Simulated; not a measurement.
**AsH3 (SMILES [AsH3]): CCSD/STO-3G**

Aim: the vertical ionisation energy of AsH3 at CCSD/STO-3G, from 2 runs. 

Program for the calculation: unnamed code.

29 further runs of the same task are left out: 1 that didn't finish, 28 set aside as unsound or not needed.

**Experimental background.**

The values below, all compiled in reference works, refer to gaseous AsH₃ unless AsD₃ is named. The equilibrium As–H distance from microwave and infrared spectroscopy is 1.511 Å, with an equilibrium H–As–H angle of 92.1° [7]; this geometry is the direct counterpart of an optimised structure. Other compiled distances are 152 pm [6] and 1.5192 ± 0.002 Å, the latter being the lower end of a reported range [5]. Other values for the angle are 91.8° [8] and 91.6° [9]. A rotational constant of 3.723 cm⁻¹ is also listed [15], but it is an old value and lies below the usual B₀, near 3.75 cm⁻¹. The dipole moment is given as 0.22 D [13], which agrees with the usual value, and as 0.20 D [14], which is slightly low. The ⁷⁵As quadrupole coupling constant e²Qq is −160.1 ± 0.4 MHz in AsH₃ and −165.9 ± 0.4 MHz in AsD₃ [13]. Both are old values, and later work on AsH₃ gives a magnitude larger by roughly 2 to 3 MHz, well outside the quoted uncertainty.

The fundamentals of AsH₃ are listed as ν₁ = 2116, ν₂ = 905, ν₃ = 2123 and ν₄ = 1003 cm⁻¹ [13]. A second set, from infrared and Raman spectra of the gas, has ν₁ = 2122, ν₂ = 906 and ν₄ = 1005 cm⁻¹ [12]. For ν₁ the lower value is the closer to modern work, while both values of ν₄ are a few cm⁻¹ too high. For AsD₃ the fundamentals are ν₁ = 1523, ν₂ = 660, ν₃ = 1529 and ν₄ = 714 cm⁻¹ [13]. Anharmonicity matters most for the stretches: harmonic frequencies should lie above the observed ones by roughly 90 cm⁻¹ in AsH₃ and by about half as much in AsD₃. Ultraviolet photoelectron spectroscopy gives two sets of energies for ionisation from the 2a₁ orbital, which leaves the ion in its ²A₁ state. The adiabatic values are 9.89 ± 0.01 and 10.06 ± 0.03 eV, and the vertical ones 10.51 ± 0.01 and 10.58 ± 0.02 eV [11]. The adiabatic pair thus differs by 0.17 eV, far more than the stated uncertainties. For the ²E ion state the adiabatic and vertical energies are 11.9 ± 0.1 and 12.9 ± 0.1 eV [11]. The ultraviolet absorption of the neutral molecule has a maximum at 183 nm [10]. The enthalpy of formation from the elements at 298 K is 15.88 kcal/mol [1], also given as 15.9 kcal/mol [2]; at 0 K it is 17.70 kcal/mol [3]. The standard molar entropy at 298.15 K is 222.78 J/(mol K) [4]. The dissociation energy of the H₂As–H bond is listed as 319.2 kJ/mol [10], which is best read as a bond enthalpy near room temperature. A static well depth would be higher by roughly 20 kJ/mol, mainly because zero-point energy is lost when the bond breaks.

Sources

[1] a printed reference work, on standard thermochemical properties of inorganic compounds
[2] a printed reference work, on standard thermodynamic properties of elements and inorganic compounds
[3] a printed reference work, on standard thermochemical data for arsenic and barium compounds
[4] a printed reference work, on thermodynamic functions of common elements and compounds
[5] a printed reference work, on bonding and structure of organoarsenic and organoantimony compounds
[6] a printed reference work, on bonding and hybridisation in main-group hydrides
[7] a printed reference work, on gas-phase structures of small inorganic molecules
[8] a printed reference work, on bond lengths and angles of gas-phase molecules
[9] a printed reference work, on XH stretching frequencies of simple hydrides
[10] a printed reference work, on structure and properties of AH3 type molecules
[11] a printed reference work, on ultraviolet photoelectron ionization energies of small molecules
[12] a printed reference work, on spectroscopy and analysis of organoarsenic and related compounds
[13] a printed reference work, on properties of arsenic, antimony and bismuth trihydrides
[14] a printed reference work, on dipole moments and liquid properties of inorganic substances
[15] a printed reference work, on rotational constants and geometries of four-atomic molecules

The runs below aren't set against these values.

### 1 Starting point

AsH3: 4 atoms, total charge 0, spin state singlet. SMILES: `[AsH3]`. Geometry: relaxed at PBE0-D4/def2-TZVP.

Bond lengths: As1–H2 1.522 Å, As1–H3 1.522 Å, As1–H4 1.522 Å. Angles: H2–As1–H3 92.0°, H2–As1–H4 92.0°, H3–As1–H4 92.0°.

### 2 The energy at CCSD/STO-3G

The input, job.yaml:

```yaml
basis:
  gaussian:
    orbitals: STO-3G
crystal:
  periodic: [false, false, false]
  atoms:
    - {symbol: As, position_ang: [-0.215800, 0.487600, -0.346000]}
    - {symbol: H, position_ang: [0.349900, 0.630300, 1.059400]}
    - {symbol: H, position_ang: [-1.068000, -0.705500, 0.061100]}
    - {symbol: H, position_ang: [0.933900, -0.412500, -0.774500]}
correlation:
  method: ccsd
  frozen_orbitals: {As: 9, H: 0}
accuracy: high
scf:
  omitted_lower_state_checks: [cluster_reference, increment]
```

On the command line:

```bash
dft run job.yaml --threads 1 --pin off --max-ram 2610MiB --events-out events.jsonl --progress --plain --runs-dir runs
```

The program printed, shortened:

```text
Warning: RAYON_NUM_THREADS=1 ignored (pool sized by the plan → 1); use --threads N
Functional definition: HF
  name "HF"
[...]
262 factors; integrals over basis functions are off by at most 1.8e-8 eV
[...]
mean field -60164.59239043 eV, -2211.0079893230 hartree, gradient 1.3e-8 eV, S^2 0.000000; 0 other end points of the search recorded, 0 dependent functions left out
9 core orbitals not correlated: weight in the atoms' cores, before any rotation towards them, 1.000 or more for the frozen orbitals, at most 0.000 for the correlated occupied ones
reference -60164.59239043 eV, -2211.0079893230 hartree; 9, 9 occupied and 3, 3 virtual orbitals, 262 factors
second order -1.08061574 eV of doubles, -0.00000000 eV of singles
cycle   1  -1.43496831 eV  change   -3.5e-1 eV  update   5.2e-2
[...]
cycle  15  -1.64310609 eV  change  -2.1e-10 eV  update  6.4e-10
Total energy: -60166.23549652 eV, -2211.0683723580 hartree
Checks for a lower state left out: cluster_reference, increment
```

Run time: 0.16 s. Hardware: 1 thread of Intel Xeon Platinum 8488C (Sapphire Rapids), shared host.

### 3 The doublet cation at the same level

The input, in.yaml:

```yaml
crystal:
  periodic: [false, false, false]
  atoms:
    - {symbol: As, position_ang: [-0.215800, 0.487600, -0.346000]}
    - {symbol: H, position_ang: [0.349900, 0.630300, 1.059400]}
    - {symbol: H, position_ang: [-1.068000, -0.705500, 0.061100]}
    - {symbol: H, position_ang: [0.933900, -0.412500, -0.774500]}
basis:
  gaussian: {orbitals: STO-3G}
accuracy: high
correlation: {method: ccsd, frozen_orbitals: {As: 9, H: 0}}
scf: {omitted_lower_state_checks: [cluster_reference, increment]}
total_charge: 1
magnetization: {spin_polarized: true, initial_magnetization: 1}
```

On the command line:

```bash
dft run in.yaml --threads 1 --pin off --max-ram 2610MiB --events-out events.jsonl --progress --plain --runs-dir runs
```

The program printed, shortened:

```text
Warning: RAYON_NUM_THREADS=1 ignored (pool sized by the plan → 1); use --threads N
[... 2 set-up lines as earlier in the session ...]
[...]
261 factors; integrals over basis functions are off by at most 1.8e-8 eV
[...]
mean field -60157.21621032 eV, -2210.7369197034 hartree, gradient 3.8e-8 eV, S^2 0.753591; 0 other end points of the search recorded, 0 dependent functions left out
9 core orbitals not correlated: weight in the atoms' cores, before any rotation towards them, 1.000 or more for the frozen orbitals, at most 0.000 for the correlated occupied ones
reference -60157.21621032 eV, -2210.7369197034 hartree; 9, 8 occupied and 3, 4 virtual orbitals, 261 factors
second order -1.02008906 eV of doubles, -0.00000000 eV of singles
cycle   1  -1.38086876 eV  change   -3.6e-1 eV  update   5.4e-2
[...]
cycle  18  -1.61150211 eV  change   7.6e-10 eV  update   1.2e-9
Total energy: -60158.82771242 eV, -2210.7961413135 hartree
Checks for a lower state left out: cluster_reference, increment
```

It took 0.22 s on 1 thread of Intel Xeon Platinum 8488C (Sapphire Rapids), shared host.

### 4 Outcome

Level: CCSD/STO-3G, 9 core orbitals frozen.

| quantity | value |
| --- | --- |
| singlet AsH3: total energy | -2211.06837 Eh |
| singlet AsH3: correlation energy (9 core orbitals frozen) | -60.4 mEh |
| singlet AsH3: T1 diagnostic | 0.004 |
| doublet cation: total energy | -2210.79614 Eh |
| doublet cation: correlation energy (9 core orbitals frozen) | -59.2 mEh |
| doublet cation: ⟨S²⟩ of the reference determinant | 0.754 |
| doublet cation: T1 diagnostic | 0.002 |
| vertical ionisation energy (to the doublet cation) | 7.408 eV |

**Reading.** The vertical ionisation energy comes to 7.41 eV (171 kcal/mol). In a minimal basis such a difference can be off by several eV, whatever the method.
